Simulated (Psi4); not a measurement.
# AsH3 (SMILES [H][As]([H])[H]) at wB97M-V/6-31G(d) (spherical functions, sweep point 4)

Aim: the vertical ionisation energy of AsH3 at wB97M-V/6-31G* (spherical functions, sweep point 4), from 2 runs. 

Program for the calculation: Psi4 1.11.

4 further runs of the same task are left out: 4 set aside as unsound or not needed.

**What is known from experiment.**

The values below, all compiled in reference works, refer to gaseous AsH₃ unless AsD₃ is named. The equilibrium As–H distance from microwave and infrared spectroscopy is 1.511 Å, with an equilibrium H–As–H angle of 92.1° [7]; this geometry is the direct counterpart of an optimised structure. Other compiled distances are 152 pm [6] and 1.5192 ± 0.002 Å, the latter being the lower end of a reported range [5]. Other values for the angle are 91.8° [8] and 91.6° [9]. A rotational constant of 3.723 cm⁻¹ is also listed [15], but it is an old value and lies below the usual B₀, near 3.75 cm⁻¹. The dipole moment is given as 0.22 D [13], which agrees with the usual value, and as 0.20 D [14], which is slightly low. The ⁷⁵As quadrupole coupling constant e²Qq is −160.1 ± 0.4 MHz in AsH₃ and −165.9 ± 0.4 MHz in AsD₃ [13]. Both are old values, and later work on AsH₃ gives a magnitude larger by roughly 2 to 3 MHz, well outside the quoted uncertainty.

The fundamentals of AsH₃ are listed as ν₁ = 2116, ν₂ = 905, ν₃ = 2123 and ν₄ = 1003 cm⁻¹ [13]. A second set, from infrared and Raman spectra of the gas, has ν₁ = 2122, ν₂ = 906 and ν₄ = 1005 cm⁻¹ [12]. For ν₁ the lower value is the closer to modern work, while both values of ν₄ are a few cm⁻¹ too high. For AsD₃ the fundamentals are ν₁ = 1523, ν₂ = 660, ν₃ = 1529 and ν₄ = 714 cm⁻¹ [13]. Anharmonicity matters most for the stretches: harmonic frequencies should lie above the observed ones by roughly 90 cm⁻¹ in AsH₃ and by about half as much in AsD₃. Ultraviolet photoelectron spectroscopy gives two sets of energies for ionisation from the 2a₁ orbital, which leaves the ion in its ²A₁ state. The adiabatic values are 9.89 ± 0.01 and 10.06 ± 0.03 eV, and the vertical ones 10.51 ± 0.01 and 10.58 ± 0.02 eV [11]. The adiabatic pair thus differs by 0.17 eV, far more than the stated uncertainties. For the ²E ion state the adiabatic and vertical energies are 11.9 ± 0.1 and 12.9 ± 0.1 eV [11]. The ultraviolet absorption of the neutral molecule has a maximum at 183 nm [10]. The enthalpy of formation from the elements at 298 K is 15.88 kcal/mol [1], also given as 15.9 kcal/mol [2]; at 0 K it is 17.70 kcal/mol [3]. The standard molar entropy at 298.15 K is 222.78 J/(mol K) [4]. The dissociation energy of the H₂As–H bond is listed as 319.2 kJ/mol [10], which is best read as a bond enthalpy near room temperature. A static well depth would be higher by roughly 20 kJ/mol, mainly because zero-point energy is lost when the bond breaks.

Sources

[1] a printed reference work, on standard thermochemical properties of inorganic compounds
[2] a printed reference work, on standard thermodynamic properties of elements and inorganic compounds
[3] a printed reference work, on standard thermochemical data for arsenic and barium compounds
[4] a printed reference work, on thermodynamic functions of common elements and compounds
[5] a printed reference work, on bonding and structure of organoarsenic and organoantimony compounds
[6] a printed reference work, on bonding and hybridisation in main-group hydrides
[7] a printed reference work, on gas-phase structures of small inorganic molecules
[8] a printed reference work, on bond lengths and angles of gas-phase molecules
[9] a printed reference work, on XH stretching frequencies of simple hydrides
[10] a printed reference work, on structure and properties of AH3 type molecules
[11] a printed reference work, on ultraviolet photoelectron ionization energies of small molecules
[12] a printed reference work, on spectroscopy and analysis of organoarsenic and related compounds
[13] a printed reference work, on properties of arsenic, antimony and bismuth trihydrides
[14] a printed reference work, on dipole moments and liquid properties of inorganic substances
[15] a printed reference work, on rotational constants and geometries of four-atomic molecules

The runs below aren't set against these values.

### 1 Starting point

AsH3 has 4 atoms, charge 0, and is taken as a singlet. As SMILES, `[H][As]([H])[H]`. The shape comes from GFN2-xTB, which is rough for such elements, and wasn't checked as a minimum.

Bond lengths: As1–H2 1.496 Å, As1–H3 1.496 Å, As1–H4 1.496 Å. Angles: H2–As1–H3 89.4°, H2–As1–H4 89.3°, H3–As1–H4 89.1°.

### 2 The energy at wB97M-V/6-31G(d) (spherical functions, sweep point 4)

calc.py reads:

```python
import psi4

psi4.set_memory(1600000000)
psi4.set_num_threads(1)
psi4.core.set_output_file('psi4.out', False)

molecule = psi4.geometry("""
0 1
As    -0.00825810     0.01046908     1.23960365
H      2.29888963    -0.05612487    -0.39296855
H     -1.10129459     2.00515060    -0.43905897
H     -1.18933693    -1.95951371    -0.40757613
units au
symmetry c1
""")

options = {'basis': '6-31G*', 'puream': True, 'scf_type': 'pk', 'dft_radial_points': 50, 'dft_spherical_points': 194}
psi4.set_options(options)

e_tot, wfn = psi4.energy('wb97m-v', return_wfn=True)
print('E =', round(e_tot, 9))
```

Run with:

```sh
$ python calc.py
```

psi4.out:

```text
[...]
  Running in c1 symmetry.
[...]
  Nuclear repulsion =   35.776758224529289
[...]
  Multiplicity = 1
[...]
  Nalpha       = 18
  Nbeta        = 18
[...]
    Number of basis functions: 38
[...]
   @RKS iter   1: -2236.14908207584676   -2.22663e+00   6.41745e-02 DIIS/ADIIS
[...]
   @RKS iter   7: -2237.22566800809909   -9.96724e-08   9.20495e-07 DIIS
[...]
    Orbital Energies [Eh]
    ---------------------
    Doubly Occupied:
       1A   -426.444311     2A    -54.142503     3A    -48.312624
       4A    -48.312623     5A    -48.311422     6A     -7.190326
       7A     -5.208627     8A     -5.208619     9A     -5.203882
      10A     -1.748618    11A     -1.748609    12A     -1.745042
      13A     -1.745027    14A     -1.742565    15A     -0.758765
      16A     -0.456420    17A     -0.455851    18A     -0.370083
[...]
  @RKS Final Energy: -2237.22566800809909
   => Energetics <=
    Nuclear Repulsion Energy =             35.7767582245292886
    One-Electron Energy =               -3186.6597803543781993
    Two-Electron Energy =                 980.3356190119015992
    DFT Exchange-Correlation Energy =     -66.8288557592336758
    Empirical Dispersion Energy =           0.0000000000000000
    VV10 Nonlocal Energy =                  0.1505908690818710
    Total Energy =                      -2237.2256680080990918
[...]
 Multipole Moments:
 ------------------------------------------------------------------------------------
     Multipole            Electronic (a.u.)      Nuclear  (a.u.)        Total (a.u.)
 ------------------------------------------------------------------------------------
 L = 1.  Multiply by 2.5417464519 to convert [e a0] to [Debye]
 Dipole X            :         -0.0153481            0.0176566            0.0023084
 Dipole Y            :          0.0204306           -0.0223939           -0.0019633
 Dipole Z            :          2.4176418           -2.6503826           -0.2327408
 Magnitude           :                                                    0.2327605
[...]
```

On the terminal:

```text
E = -2237.225668008
```

Run time: 23 s. Hardware: 1 thread of Intel Xeon Platinum 8375C at 2.90GHz (Ice Lake), shared host; peak memory 0.3 GiB.

### 3 The doublet cation at the same level

run.py reads:

```python
import psi4

psi4.set_memory(1600000000)
psi4.set_num_threads(1)
psi4.core.set_output_file('run.log', False)

geom = psi4.geometry("""
1 2
As    -0.00825810     0.01046908     1.23960365
H      2.29888963    -0.05612487    -0.39296855
H     -1.10129459     2.00515060    -0.43905897
H     -1.18933693    -1.95951371    -0.40757613
units au
symmetry c1
""")

psi4.set_options({
    'basis': '6-31G*',
    'reference': 'uks',
    'puream': True,
    'scf_type': 'pk',
    'dft_radial_points': 50,
    'dft_spherical_points': 194,
    'maxiter': 150,
})

energy_value, wavefunction = psi4.energy('WB97M-V', molecule=geom, return_wfn=True)
print(f'total energy {energy_value:.8f} hartree = {energy_value * 27.211386:.5f} eV')
for k, v in sorted(psi4.core.scalar_variables().items()):
    print(f'{k:45s} {v:18.10f}')
```

Run with:

```sh
$ python run.py
```

run.log:

```text
[...]
  Running in c1 symmetry.
[...]
  Nuclear repulsion =   35.776758224529289
[...]
  Multiplicity = 2
[...]
  Nalpha       = 18
  Nbeta        = 17
[...]
    Number of basis functions: 38
[...]
   @UKS iter   1: -2235.96344100012811   -2.04099e+00   6.21512e-02 DIIS/ADIIS
[...]
   @UKS iter   9: -2236.83849244936800   -8.96853e-09   4.57602e-07 DIIS
[...]
   @S^2 Observed:                7.511513677E-01
[...]
    Orbital Energies [Eh]
    ---------------------
    Alpha Occupied:
       1A   -426.788264     2A    -54.484513     3A    -48.656532
       4A    -48.653962     5A    -48.653961     6A     -7.532842
       7A     -5.554202     8A     -5.547298     9A     -5.547292
      10A     -2.091203    11A     -2.091047    12A     -2.091027
      13A     -2.084433    14A     -2.084420    15A     -1.075013
      16A     -0.748145    17A     -0.747472    18A     -0.713161
    Alpha Virtual:
      19A     -0.165138    20A     -0.164863    21A     -0.069240
      22A      0.041237    23A      0.057822    24A      0.057995
      25A      0.137014    26A      0.249990    27A      0.265937
[...]
  @UKS Final Energy: -2236.83849244936800
   => Energetics <=
    Nuclear Repulsion Energy =             35.7767582245292886
    One-Electron Energy =               -3174.6976958911200200
    Two-Electron Energy =                 968.6229184282033202
    DFT Exchange-Correlation Energy =     -66.6882751206767495
    Empirical Dispersion Energy =           0.0000000000000000
    VV10 Nonlocal Energy =                  0.1478019096968258
    Total Energy =                      -2236.8384924493675499
[...]
 Multipole Moments:
 ------------------------------------------------------------------------------------
     Multipole            Electronic (a.u.)      Nuclear  (a.u.)        Total (a.u.)
 ------------------------------------------------------------------------------------
 L = 1.  Multiply by 2.5417464519 to convert [e a0] to [Debye]
 Dipole X            :         -0.0152082            0.0176566            0.0024484
 Dipole Y            :          0.0202924           -0.0223939           -0.0021015
 Dipole Z            :          2.3924850           -2.6503826           -0.2578976
 Magnitude           :                                                    0.2579178
[...]
```

Standard output:

```text
total energy -2236.83849245 hartree = -60867.47564 eV
CURRENT ENERGY                                  -2236.8384924494
CURRENT REFERENCE ENERGY                        -2236.8384924494
DD SOLVATION ENERGY                                 0.0000000000
DFT FUNCTIONAL TOTAL ENERGY                     -2236.8384924494
DFT TOTAL ENERGY                                -2236.8384924494
DFT VV10 ENERGY                                     0.1478019097
DFT XC ENERGY                                     -66.6882751207
GRID ELECTRONS ALPHA                               17.9999767060
GRID ELECTRONS BETA                                16.9999959369
GRID ELECTRONS TOTAL                               34.9999726428
NUCLEAR REPULSION ENERGY                           35.7767582245
ONE-ELECTRON ENERGY                             -3174.6976958911
PCM POLARIZATION ENERGY                             0.0000000000
PE ENERGY                                           0.0000000000
SCF ITERATION ENERGY                            -2236.8384924494
SCF ITERATIONS                                      9.0000000000
SCF TOTAL ENERGY                                -2236.8384924494
TWO-ELECTRON ENERGY                               968.6229184282
XC GRID RADIAL POINTS                              50.0000000000
XC GRID SPHERICAL POINTS                          194.0000000000
XC GRID TOTAL POINTS                            37929.0000000000
```

Run time: 31 s. Hardware: 1 thread of Intel Xeon Platinum 8375C at 2.90GHz (Ice Lake), shared host; peak memory 0.3 GiB.

### 4 Results

At wB97M-V/6-31G* (spherical functions, sweep point 4):

```
                                          quantity           value
                        singlet AsH3: total energy  -2237.22567 Eh
                       singlet AsH3: dipole moment          0.59 D
                         singlet AsH3: HOMO energy       -10.07 eV
                         singlet AsH3: LUMO energy         2.92 eV
                       singlet AsH3: HOMO–LUMO gap        12.99 eV
                      doublet cation: total energy  -2236.83849 Eh
doublet cation: HOMO energy (highest over α and β)       -19.41 eV
 doublet cation: LUMO energy (lowest over α and β)       -11.08 eV
                              doublet cation: ⟨S²⟩           0.751
vertical ionisation energy (to the doublet cation)       10.536 eV
```

**Reading.** Removing an electron at fixed nuclei costs 10.54 eV (1017 kJ/mol). The negative HOMO energy of the first species, 10.07 eV, lies 0.47 eV below that difference.
